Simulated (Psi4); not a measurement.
# PH (SMILES [PH]) at UHF/def2-QZVPP (sweep point 6)

Aim: the vertical ionisation energy of PH at UHF/def2-QZVPP (sweep point 6), from 2 runs. 

The results are computed with Psi4 1.11.

**What is known from experiment.**

The values here are for the free PH radical in the gas phase and its deuterated form PD, all taken from reference works. For the X ³Σ⁻ ground state, an equilibrium P–H bond length of 1.422 Å is tabulated [2]. Rotational analysis of the emission bands of ³¹P²H gives r₀ = 1.429 Å in the same state and 1.461 Å in the excited A ³Π state [3], so the bond lengthens by 0.032 Å on excitation. The r₀ values are effective lengths for the lowest vibrational level and include zero-point motion, which makes them longer than the equilibrium length by roughly 0.01 Å.

The rotational constants B₀, from the electronic emission spectrum, are 8.412 cm⁻¹ (X ³Σ⁻) and 8.025 cm⁻¹ (A ³Π) for ³¹P¹H, and 4.363 and 4.175 cm⁻¹ for the same two states of ³¹P²H [3]. Deuteration nearly halves B₀ because it almost doubles the reduced mass, while the drop from X to A in both isotopologues reflects the longer bond of the excited state. These constants also refer to the lowest vibrational level, and so lie slightly below the equilibrium constants.

The harmonic frequency ωₑ of the ground state is tabulated as 2380 cm⁻¹ [2], but this is an old value, and later measurements give about 2365 cm⁻¹. The electron affinity of the neutral radical is 1.03 eV [1].

Sources

[1] a printed reference work, on molecular dipole moments, polarizabilities and electron affinities
[2] a printed reference work, on ab initio calculations of small molecule properties
[3] a printed reference work, on spectroscopic constants of diatomic molecules

This is context; the session makes no direct comparison.

### 1 The system as given

PH has 2 atoms, charge 0, and is taken as a triplet. As SMILES, `[PH]`. Geometry: relaxed at GFN2-xTB.

Bond lengths: P1–H2 1.399 Å.

### 2 The energy at UHF/def2-QZVPP (sweep point 6)

calc.dat reads:

```
memory 1600 mb

molecule geom {
  0 3
  P      0.00000000     0.00000000     0.00000000
  H      0.00000000     0.00000000     2.64385913
  units au
  symmetry c1
}

set globals {
  basis def2-QZVPP
  reference uhf
  puream true
  scf_type pk
  maxiter 150
}

energy('hf')
```

Started as:

```
$ psi4 calc.dat calc.out -n 1
```

calc.out:

```text
[...]
  Running in c1 symmetry.
[...]
  Nuclear repulsion =    5.673524670733875
[...]
  Multiplicity = 3
[...]
  Nalpha       = 9
  Nbeta        = 7
[...]
    Number of basis functions: 100
[...]
   @UHF iter   1:  -341.28413810666808   -6.00590e-01   2.12281e-03 DIIS/ADIIS
[...]
   @UHF iter   9:  -341.30208686990136   -6.99434e-08   4.00425e-07 DIIS
[...]
   @S^2 Observed:                2.029130045E+00
[...]
    Orbital Energies [Eh]
    ---------------------
    Alpha Occupied:
       1A    -79.967636     2A     -7.510159     3A     -5.412579
       4A     -5.412579     5A     -5.396905     6A     -0.853507
       7A     -0.478594     8A     -0.385931     9A     -0.385931
    Alpha Virtual:
      10A      0.119599    11A      0.188184    12A      0.230621
      13A      0.230621    14A      0.255785    15A      0.298580
      16A      0.298580    17A      0.305937    18A      0.305937
      19A      0.383603    20A      0.528592    21A      0.778040
      22A      0.778040    23A      0.854534    24A      0.937496
      25A      0.937496    26A      0.952411    27A      0.952411
[...]
  @UHF Final Energy:  -341.30208686990136
   => Energetics <=
    Nuclear Repulsion Energy =              5.6735246707338751
    One-Electron Energy =                -483.4161891444282446
    Two-Electron Energy =                 136.4405776037930025
    Total Energy =                       -341.3020868699013590
  UHF NO Occupations:
  HONO-2 :    7  A 1.9860980
  HONO-1 :    8  A 1.0000000
[...]
 Multipole Moments:
 ------------------------------------------------------------------------------------
     Multipole            Electronic (a.u.)      Nuclear  (a.u.)        Total (a.u.)
 ------------------------------------------------------------------------------------
 L = 1.  Multiply by 2.5417464519 to convert [e a0] to [Debye]
 Dipole X            :          0.0000000            0.0000000            0.0000000
 Dipole Y            :          0.0000000            0.0000000            0.0000000
 Dipole Z            :         -1.0926897            1.3108184            0.2181287
 Magnitude           :                                                    0.2181287
[...]
```

Wall time 1.9 s (1 thread of AMD EPYC 9R45 (Zen 5), shared host); peak memory 0.45 GiB.

### 3 The doublet cation

job.dat reads:

```
memory 1.6 GB

molecule molecule1 {
  1 2
  P      0.00000000     0.00000000     0.00000000
  H      0.00000000     0.00000000     2.64385913
  units bohr
  symmetry c1
}

set basis def2-QZVPP
set reference uhf
set puream true
set scf_type pk
set maxiter 150

result, w = energy('hf', return_wfn=True)
print_variables()
```

Started as:

```
$ psi4 -i job.dat -o job.out -n 1
```

job.out:

```text
[...]
  Running in c1 symmetry.
[...]
  Nuclear repulsion =    5.673524670733875
[...]
  Multiplicity = 2
[...]
  Nalpha       = 8
  Nbeta        = 7
[...]
    Number of basis functions: 100
[...]
   @UHF iter   1:  -340.90484132592792   -2.21293e-01   2.35707e-03 ADIIS/DIIS
[...]
   @UHF iter   9:  -340.94733330997406   -4.06685e-08   3.16854e-07 DIIS
[...]
   @S^2 Observed:                7.678420669E-01
[...]
    Orbital Energies [Eh]
    ---------------------
    Alpha Occupied:
       1A    -80.360937     2A     -7.896573     3A     -5.800634
       4A     -5.784452     5A     -5.782399     6A     -1.145260
       7A     -0.788391     8A     -0.708905
    Alpha Virtual:
       9A     -0.326927    10A     -0.105030    11A     -0.037204
      12A      0.015132    13A      0.022003    14A      0.028135
      15A      0.036611    16A      0.049206    17A      0.050711
      18A      0.053619    19A      0.157504    20A      0.284954
      21A      0.514777    22A      0.520458    23A      0.583297
      24A      0.636802    25A      0.637367    26A      0.646919
[...]
  @UHF Final Energy:  -340.94733330997406
   => Energetics <=
    Nuclear Repulsion Energy =              5.6735246707338751
    One-Electron Energy =                -477.5854150745969946
    Two-Electron Energy =                 130.9645570938890273
    Total Energy =                       -340.9473333099741126
  UHF NO Occupations:
  HONO-2 :    6  A 1.9996814
  HONO-1 :    7  A 1.9913671
[...]
 Multipole Moments:
 ------------------------------------------------------------------------------------
     Multipole            Electronic (a.u.)      Nuclear  (a.u.)        Total (a.u.)
 ------------------------------------------------------------------------------------
 L = 1.  Multiply by 2.5417464519 to convert [e a0] to [Debye]
 Dipole X            :         -0.0000000            0.0000000           -0.0000000
 Dipole Y            :         -0.0000000            0.0000000           -0.0000000
 Dipole Z            :         -0.9457483            1.3108184            0.3650700
 Magnitude           :                                                    0.3650700
[...]
```

It took 1.9 s on 1 thread of AMD EPYC 9R45 (Zen 5), shared host; peak memory 0.45 GiB.

### 4 Results

Level: UHF/def2-QZVPP (sweep point 6).

| quantity | value |
| --- | --- |
| triplet PH: total energy | -341.30209 Eh |
| triplet PH: dipole moment | 0.55 D |
| triplet PH: HOMO energy (highest over α and β) | -10.50 eV |
| triplet PH: LUMO energy (lowest over α and β) | 1.07 eV |
| triplet PH: ⟨S²⟩ | 2.029 |
| doublet cation: total energy | -340.94733 Eh |
| doublet cation: HOMO energy (highest over α and β) | -19.29 eV |
| doublet cation: LUMO energy (lowest over α and β) | -8.90 eV |
| doublet cation: ⟨S²⟩ | 0.768 |
| vertical ionisation energy (to the doublet cation) | 9.653 eV |

Removing an electron at fixed nuclei costs 9.65 eV (223 kcal/mol).
